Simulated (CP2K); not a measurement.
# PBE/DZVP-MOLOPT-SR-GTH (core potential) run of SiH4 (silane)

Aim: the vertical singlet–triplet gap of SiH4 (silane) at PBE/DZVP-MOLOPT-SR-GTH (core potential), from 2 runs. 

The calculation is run with CP2K 2026.2.

1 further run of the same task is left out (set aside as unsound or not needed).

**Experimental background.**

All values here are for the gas-phase molecule and come from reference works, so they suit general comparison rather than fine tests. The Si–H bond length is given as 1.480 ± 0.005 Å [3], with 1.479 Å [1] and 1.481 Å [2] beside it.

The vibrational fundamentals include the symmetric stretch ν₁ (a₁) at 2187.0 cm⁻¹, the antisymmetric stretch ν₃ (t₂) at 2190.6 cm⁻¹ and the bend ν₄ (t₂) at 914.2 cm⁻¹ [7]. Anharmonicity puts the observed stretches roughly 80 cm⁻¹ below harmonic frequencies, far more than the gap between the two.

The standard enthalpy of formation of the gas is 34.3 kJ/mol [4]; another compilation gives 8.2 kcal/mol at 298.15 K [6], which is the same value within rounding. Relative to a static reaction energy from solid silicon and H₂, zero-point motion raises the enthalpy by about 20 kJ/mol, and thermal terms at room temperature lower it by about 10 kJ/mol.

The first ionisation energy is 11.00 ± 0.02 eV [10]. This corresponds to the adiabatic threshold; vertical ionisation lies more than 1 eV higher, because the cation distorts strongly from the tetrahedral shape.

For the Si 2p core level, Rydberg series limits in soft X-ray absorption lie at 107.2 eV (2p₃/₂) and 107.8 eV (2p₁/₂) [9]. The difference of 0.6 eV is the spin-orbit splitting. Photoelectron spectroscopy gives a Si 2p binding energy of 107.1 eV [12], slightly below both limits.

Gas-kinetic measurements give Arrhenius activation energies for hydrogen abstraction. For attack by CF₃ they are 4.9 kcal/mol with SiH₄ and 6.0 kcal/mol with SiD₄; for CH₃ they are 6.9 and 8.2 kcal/mol [8]. Deuteration thus raises the activation energy by 1.1 and 1.3 kcal/mol, in the direction expected from the lower zero-point energy of the Si–D bond. These are fitted rate parameters, not classical barrier heights.

The remaining values are less secure. The bend ν₂ (e) is listed at 974.6 cm⁻¹ [7], a little above the usual value of about 970 cm⁻¹. Stretching frequencies of 2180 cm⁻¹ (symmetric) and 2183 cm⁻¹ (antisymmetric) [1] are old and several cm⁻¹ too low. A formation enthalpy of 30.54 kJ/mol [5] is likewise an older figure, below the now usual 34 kJ/mol. The average dipole polarizability of 5.44 × 10⁻²⁴ cm³ [11] is unusually high, the usual value being about 4.8 × 10⁻²⁴ cm³.

Sources

[1] a printed reference work, on XH stretching frequencies of simple hydrides
[2] a printed reference work, on equilibrium geometries of small hydride molecules
[3] a printed reference work, on bond lengths and angles of inorganic molecules
[4] a printed reference work, on standard thermodynamic data of inorganic substances
[5] a printed reference work, on standard thermochemical data of inorganic and organic substances
[6] a printed reference work, on standard thermochemical properties of inorganic compounds
[7] a printed reference work, on vibrational frequencies of small polyatomic molecules
[8] a printed reference work, on gas-phase hydrogen abstraction by radicals from silanes
[9] a printed reference work, on synchrotron absorption and photoionization spectroscopy of molecules
[10] a printed reference work, on ionisation energies of gas-phase atoms and small molecules
[11] a printed reference work, on average electric dipole polarizabilities of molecules
[12] a printed reference work, on core-level binding energies from photoelectron spectroscopy

The runs below aren't set against these values.

### 1 The structure to begin with

SiH4: 5 atoms, total charge 0, spin state singlet. As SMILES, `[SiH4]`. The coordinates come from a PBE0-D4/def2-TZVP relaxation.

Bond lengths: Si1–H2 1.485 Å, Si1–H3 1.485 Å, Si1–H4 1.485 Å, Si1–H5 1.485 Å. Angles: H2–Si1–H3 109.5°, H2–Si1–H4 109.5°, H2–Si1–H5 109.5°, H3–Si1–H4 109.5°, H3–Si1–H5 109.5°, H4–Si1–H5 109.5°.

### 2 The energy at PBE/DZVP-MOLOPT-SR-GTH (core potential)

gas.inp

```
&GLOBAL
    PROJECT gas
    RUN_TYPE ENERGY
    PRINT_LEVEL MEDIUM
&END
&FORCE_EVAL
    METHOD QS
    &DFT
        BASIS_SET_FILE_NAME BASIS_MOLOPT
        POTENTIAL_FILE_NAME GTH_POTENTIALS
        CHARGE 0
        MULTIPLICITY 1
        &QS
            METHOD GPW
            EPS_DEFAULT 1.0E-10
        &END
        # plane-wave cutoff in Ry
        &MGRID
            CUTOFF 400
            REL_CUTOFF 50
            NGRIDS 4
        &END
        &POISSON
            PERIODIC NONE
            POISSON_SOLVER MULTIPOLE
        &END
        &SCF
            SCF_GUESS ATOMIC
            EPS_SCF 1.0E-06
            MAX_SCF 30
            &OT ON
                MINIMIZER DIIS
                PRECONDITIONER FULL_ALL
            &END
            &OUTER_SCF
                EPS_SCF 1.0E-06
                MAX_SCF 8
            &END
        &END
        &XC
            &XC_FUNCTIONAL PBE
            &END
        &END
        # extra output
        &PRINT
            &MOMENTS
                PERIODIC F
                REFERENCE COM
                MAX_MOMENT 1
            &END
            &MO_CUBES
                NLUMO 3
                NHOMO -1
                WRITE_CUBE F
            &END
            &HIRSHFELD OFF
            &END
        &END
    &END
    &SUBSYS
        &CELL
            ABC [angstrom] 9.3 9.1 9.2
            PERIODIC NONE
        &END
        &COORD
            Si     0.000000     0.000000    -0.000100
            H      0.967600    -0.688400     0.890900
            H     -1.331000     0.044900     0.656000
            H     -0.105100    -0.740300    -1.282600
            H      0.468500     1.383800    -0.264200
        &END
        &TOPOLOGY
            &CENTER_COORDINATES
            &END
        &END
        &KIND Si
            BASIS_SET DZVP-MOLOPT-SR-GTH-q4
            POTENTIAL GTH-PBE-q4
        &END
        &KIND H
            BASIS_SET DZVP-MOLOPT-SR-GTH-q1
            POTENTIAL GTH-PBE-q1
        &END
    &END
&END
```

Command:

```sh
$ OMP_NUM_THREADS=1 cp2k.psmp -i gas.inp > gas.out 2>&1
```

The log of the run (excerpt; [...] marks lines left out):

```text
CP2K| version string:                                       CP2K version 2026.2
[...]
 GLOBAL| Method name                                                        CP2K
[...]
 GLOBAL| Run type                                                         ENERGY
[...]
 DFT| Spin restricted Kohn-Sham (RKS) calculation                            RKS
 DFT| Multiplicity                                                             1
[...]
 DFT| Charge                                                                   0
[...]
 FUNCTIONAL| PBE:
 QS| Method:                                                                 GPW
[...]
 QS| Density cutoff [a.u.]:                                                200.0
[...]
 QS| Relative density cutoff [a.u.]:                                        25.0
[...]
                             - Atoms:                                          5
[...]
                             - Spherical basis functions:                     33
[...]
 Number of electrons:                                                          8
[...]
     1 OT DIIS     0.15E+00    0.9     0.39193588        -5.2232414016 -5.22E+00
[...]
    20 OT DIIS     0.15E+00    0.9     0.00000072        -6.2638192786 -1.29E-11
  *** SCF run converged in    20 steps ***
[...]
  Overlap energy of the core charge distribution:               0.00000003680045
  Self energy of the core charge distribution:                -15.89988826361859
  Core Hamiltonian energy:                                      4.12409436886942
  Hartree energy:                                               8.08807815304847
  Exchange-correlation energy:                                 -2.57610357372316
  Total energy:                                                -6.26381927862340
[...]
                     Mulliken Population Analysis
 #  Atom  Element  Kind  Atomic population                           Net charge
       1     Si       1          4.225726                             -0.225726
       2     H        2          0.943691                              0.056309
       3     H        2          0.943528                              0.056472
       4     H        2          0.943575                              0.056425
       5     H        2          0.943480                              0.056520
 # Total charge                              8.000000                  0.000000
[...]
  Dipole moment [Debye]
    X= -0.1977966E-02 Y=  0.2964640E-02 Z= -0.2092417E-02  Total=      0.0041328
[...]
 HOMO - LUMO gap [eV] :    9.322773
 ENERGY| Total FORCE_EVAL ( QS ) energy [hartree]             -6.263819278623404
[...]
```

It took 20 s on 1 thread of Intel Xeon 6975P-C (Granite Rapids), shared host; peak memory 0.76 GiB.

### 3 The triplet

molecule.inp

```
&GLOBAL
  PROJECT_NAME molecule
  RUN_TYPE ENERGY
  PRINT_LEVEL MEDIUM
&END GLOBAL
&FORCE_EVAL
  METHOD QS
  &DFT
    BASIS_SET_FILE_NAME BASIS_MOLOPT
    POTENTIAL_FILE_NAME GTH_POTENTIALS
    MULTIPLICITY 3
    UNRESTRICTED_KOHN_SHAM T
    &QS
      METHOD GPW
      EPS_DEFAULT 1.0E-10
    &END QS
    &MGRID
      CUTOFF 400
      REL_CUTOFF 50
      NGRIDS 4
    &END MGRID
    &POISSON
      PERIODIC NONE
      POISSON_SOLVER MULTIPOLE
    &END POISSON
    &SCF
      SCF_GUESS ATOMIC
      EPS_SCF 1.0E-06
      MAX_SCF 50
      &OT
        MINIMIZER DIIS
        PRECONDITIONER FULL_ALL
      &END OT
      &OUTER_SCF
        EPS_SCF 1.0E-06
        MAX_SCF 8
      &END OUTER_SCF
    &END SCF
    &XC
      &XC_FUNCTIONAL PBE
      &END XC_FUNCTIONAL
    &END XC
    &PRINT
      &MOMENTS
        PERIODIC F
        REFERENCE COM
        MAX_MOMENT 1
      &END MOMENTS
      &MO_CUBES
        NLUMO 5
        NHOMO -1
        WRITE_CUBE F
      &END MO_CUBES
      &HIRSHFELD OFF
      &END HIRSHFELD
    &END PRINT
  &END DFT
  &SUBSYS
    &CELL
      ABC 9.3 9.1 9.2
      PERIODIC NONE
    &END CELL
    &COORD
      SCALED T
      Si   0.51953763   0.46464286   0.52127717
      H    0.62358065   0.38899451   0.61812500
      H    0.37641935   0.46957692   0.59259239
      H    0.50823656   0.38329121   0.38187500
      H    0.56991398   0.61670879   0.49257065
    &END COORD
    &KIND Si
      BASIS_SET DZVP-MOLOPT-SR-GTH-q4
      POTENTIAL GTH-PBE-q4
    &END KIND
    &KIND H
      BASIS_SET DZVP-MOLOPT-SR-GTH-q1
      POTENTIAL GTH-PBE-q1
    &END KIND
  &END SUBSYS
&END FORCE_EVAL
```

Command:

```sh
$ OMP_NUM_THREADS=1 cp2k.psmp -i molecule.inp -o molecule.out
```

The log of the run (excerpt; [...] marks lines left out):

```text
CP2K| version string:                                       CP2K version 2026.2
[...]
 GLOBAL| Method name                                                        CP2K
[...]
 GLOBAL| Run type                                                         ENERGY
[...]
 DFT| Spin unrestricted (spin-polarized) Kohn-Sham calculation               UKS
 DFT| Multiplicity                                                             3
[...]
 DFT| Charge                                                                   0
[...]
 FUNCTIONAL| PBE:
 QS| Method:                                                                 GPW
[...]
 QS| Density cutoff [a.u.]:                                                200.0
[...]
 QS| Relative density cutoff [a.u.]:                                        25.0
[...]
                             - Atoms:                                          5
[...]
                             - Spherical basis functions:                     33
[...]
 Number of electrons:                                                          5
[...]
     1 OT DIIS     0.15E+00    1.4     0.17147417        -5.1451207697 -5.15E+00
[...]
    26 OT DIIS     0.15E+00    1.4     0.00000087        -5.9448229657 -2.83E-10
  *** SCF run converged in    26 steps ***
[...]
  Overlap energy of the core charge distribution:               0.00000003680044
  Self energy of the core charge distribution:                -15.89988826361859
  Core Hamiltonian energy:                                      4.30002676001415
  Hartree energy:                                               8.19428548010991
  Exchange-correlation energy:                                 -2.53924697904325
  Total energy:                                                -5.94482296573733
[...]
  Dipole moment [Debye]
    X=  0.2844715E+00 Y=  0.5186611E+00 Z= -0.1208778E+01  Total=      1.3457628
[...]
 HOMO - LUMO gap [eV] :    0.145467
 ENERGY| Total FORCE_EVAL ( QS ) energy [hartree]             -5.944822965737334
[...]
```

It took 2 min on 1 thread of Intel Xeon 6975P-C (Granite Rapids), shared host; peak memory 0.96 GiB.

### 4 Results

At PBE/DZVP-MOLOPT-SR-GTH (core potential):

| quantity | value |
| --- | --- |
| singlet: total energy | -6.26382 Eh |
| singlet: dipole moment | 0.00 D |
| singlet: HOMO energy | -8.45 eV |
| singlet: LUMO energy | 0.87 eV |
| singlet: HOMO–LUMO gap | 9.32 eV |
| triplet: total energy | -5.94482 Eh |
| triplet: dipole moment | 1.35 D |
| triplet: HOMO energy (highest over α and β) | -0.18 eV |
| triplet: ⟨S²⟩ | 2.006 |
| vertical energy of the triplet above the singlet | 8.680 eV |

At this shape the triplet lies 8.68 eV (838 kJ/mol) above the singlet.
